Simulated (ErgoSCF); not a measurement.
# GeO (SMILES [O]=[Ge]): levels of theory compared

We compute a comparison of 4 runs (HF/STO-3G, HF/def2-SVP, PBE0/def2-SVP, B3LYP/def2-TZVP) of GeO. 

Program for the calculation: ErgoSCF 3.8.

2 further runs of the same task are left out: 2 that didn't finish.

**Experimental background.**

Germanium monoxide is a closed-shell diatomic with ten valence electrons, isovalent with CO and SiO, and it has a short, strong and polar multiple bond.

The equilibrium Ge–O distance in the X ¹Σ⁺ ground state, compiled from spectroscopy, is 1.625 Å [2]. Two other reference works give 1.651 Å [3] and 1.650 Å [4] for the gaseous molecule. These are old values, too long by about 0.03 Å, and the shorter distance is the one to set beside a computed equilibrium geometry.

The harmonic wavenumber ωₑ of the ground state is 986.49 cm⁻¹, also a compiled spectroscopic value [2]. The observed stretching fundamental of ⁷⁴Ge¹⁶O in an inert gas matrix is 973 cm⁻¹ [5]. The two are different quantities: anharmonicity lowers the fundamental by roughly 9 cm⁻¹, and the matrix can shift it further. A harmonic calculation therefore belongs beside ωₑ.

For the strength of the bond, reference works give 669 kJ/mol [6] and, in an older compilation, a dissociation energy of 6.89 eV [7]; on a common scale they differ by about 4 kJ/mol. Both are somewhat higher than the later accepted value of roughly 660 kJ/mol. The polarity of the bond appears in a total dipole moment of 3.282 D for the gaseous molecule [1].

The compiled standard entropy of the gas, 219.91 J/(mol K) [8], is an old value, lower than later tables by about 4 J/(mol K).

Sources

[1] a printed reference work, on electric dipole moments of small molecules
[2] a printed reference work, on spectroscopic constants of ground-state diatomic molecules
[3] a printed reference work, on bond energies and lengths of gaseous monoxides
[4] a printed reference work, on bond properties of heteronuclear diatomic molecules
[5] a printed reference work, on vibrational frequencies of diatomic molecules and radicals
[6] a printed reference work, on melting points, boiling points and bond dissociation energies
[7] a printed reference work, on electron affinities and diatomic molecule dissociation energies
[8] a printed reference work, on germanium electrode potentials and thermodynamic data

The runs below aren't set against these values.

## 1. The structure to begin with

GeO: 2 atoms, total charge 0, spin state singlet. As SMILES, `[O]=[Ge]`. The shape comes from GFN2-xTB, which is rough for such elements, and wasn't checked as a minimum.

Bond lengths: O1–Ge2 1.576 Å.

## 2. The energy at HF/STO-3G (run 1)

Input file molecule.xyz:

```xyz
2

O      0.000000     0.000000     0.000000
Ge     0.000000     0.000000     1.576490
```

Input file run.inp:

```
set_nthreads("env")
basis = "STO-3G"
scf.use_diagonalization = 1
tmpdir = "."
scf.max_number_of_iterations = 120
scf.output_mulliken_pop = 1
molecule "molecule.xyz"
run "HF"
```

The basis set STO-3G is read from a file made from the Basis Set Exchange's data (not shown).

Started as:

```console
ergo < run.inp
```

Log:

```text
[...]
INSC SCF_general constructor, number of basis functions: 23
[...]
INSC Energy   1 =      -2105.17241024408
[...]
INDE E_LUMO =          0.23969883058
[...]
INSC Energy  13 =      -2125.55931227077  ( diff      0.000000000000455 )
[...]
RESC CONVERGED after  13 iterations.
RESC FINAL ENERGY:      -2125.55931227077
[...]
INSC SCF: dipole_moment_x [atomic units] =       0.00000000
INSC SCF: dipole_moment_y [atomic units] =       0.00000000
INSC SCF: dipole_moment_z [atomic units] =       0.56238888
[...]
```

Wall time 1.4 s (1 thread of Arm Neoverse V2, shared host); peak memory 0.26 GiB.

## 3. The energy at HF/def2-SVP (run 2)

Input file input.xyz:

```xyz
2

O      0.000000     0.000000     0.000000
Ge     0.000000     0.000000     1.576490
```

Input file ergo.in:

```
set_nthreads("env")
scf.max_number_of_iterations = 120
scf.use_diagonalization = 1
tmpdir = "."
scf.output_mulliken_pop = 1
basis = "def2-SVP"
molecule "input.xyz"
run "HF"
```

The basis set def2-SVP is read from a file made from the Basis Set Exchange's data (not shown).

Started as:

```console
ergo < ergo.in
```

Log:

```text
[...]
INSC SCF_general constructor, number of basis functions: 46
[...]
INSC Energy   1 =      -1309.07955217110
[...]
INDE E_LUMO =          0.04905974201
[...]
INSC Energy  17 =      -2149.88791092079  ( diff     -0.000000000002728 )
[...]
RESC CONVERGED after  17 iterations.
RESC FINAL ENERGY:      -2149.88791092079
[...]
INSC SCF: dipole_moment_x [atomic units] =      -0.00000000
INSC SCF: dipole_moment_y [atomic units] =       0.00000000
INSC SCF: dipole_moment_z [atomic units] =       1.44101044
[...]
```

Wall time 6.3 s (1 thread of Arm Neoverse V2, shared host); peak memory 0.26 GiB.

Run 3 isn't shown in full; the table further down has it.

## 4. The energy at B3LYP/def2-TZVP (run 4)

Input file job.ego:

```
set_nthreads(1)
molecule_inline
O    0.00000000   0.00000000   0.00000000
Ge   0.00000000   0.00000000   2.97913434
EOF
tmpdir = "."
XC.angint = 41
scf.max_number_of_iterations = 120
XC.sparse_mode = 0
XC.radint = 1e-11
scf.use_diagonalization = 1
scf.output_mulliken_pop = 1
basis = "def2-TZVP"
run "B3LYP-G"
```

The basis set def2-TZVP is read from a file made from the Basis Set Exchange's data (not shown).

Started as:

```console
ergo < job.ego
```

Log:

```text
[...]
INDF Weighted mixed functional:
[...]
INSC Energy   1 =       -917.59405608506
[...]
INDE E_LUMO =         -0.07748533742
[...]
INSC Energy  33 =      -2152.30784607830  ( diff      0.000000000002728 )
[...]
RESC CONVERGED after  33 iterations.
RESC FINAL ENERGY:      -2152.30784607830
[...]
INSC SCF: dipole_moment_x [atomic units] =      -0.00000000
INSC SCF: dipole_moment_y [atomic units] =       0.00000000
INSC SCF: dipole_moment_z [atomic units] =       1.25124018
[...]
```

It took 58 s on 1 thread of Arm Neoverse V2, shared host; peak memory 0.26 GiB.

## 5. The series

```csv
run,level,integration grid,radint,energy (Eh),dipole moment (D),wall time
1,HF/STO-3G,–,–,-2125.559312,1.43,1.4 s
2,HF/def2-SVP,–,–,-2149.887911,3.66,6.3 s
3,PBE0/def2-SVP,Turbo,1e-11,-2151.556622,2.86,14 s
4,B3LYP/def2-TZVP,Turbo,1e-11,-2152.307846,3.18,58 s
```

## 6. What came out

```
            quantity           value
 run 4: total energy  -2152.30785 Eh
run 4: dipole moment          3.18 D
```

The dipole moment (its size) runs from 1.43 D (HF/STO-3G) to 3.66 D (HF/def2-SVP). Totals of different functionals can't be ranked against each other. In run 1 the basis is minimal, so the values are rough. All runs together took 80 s, the longest 58 s.
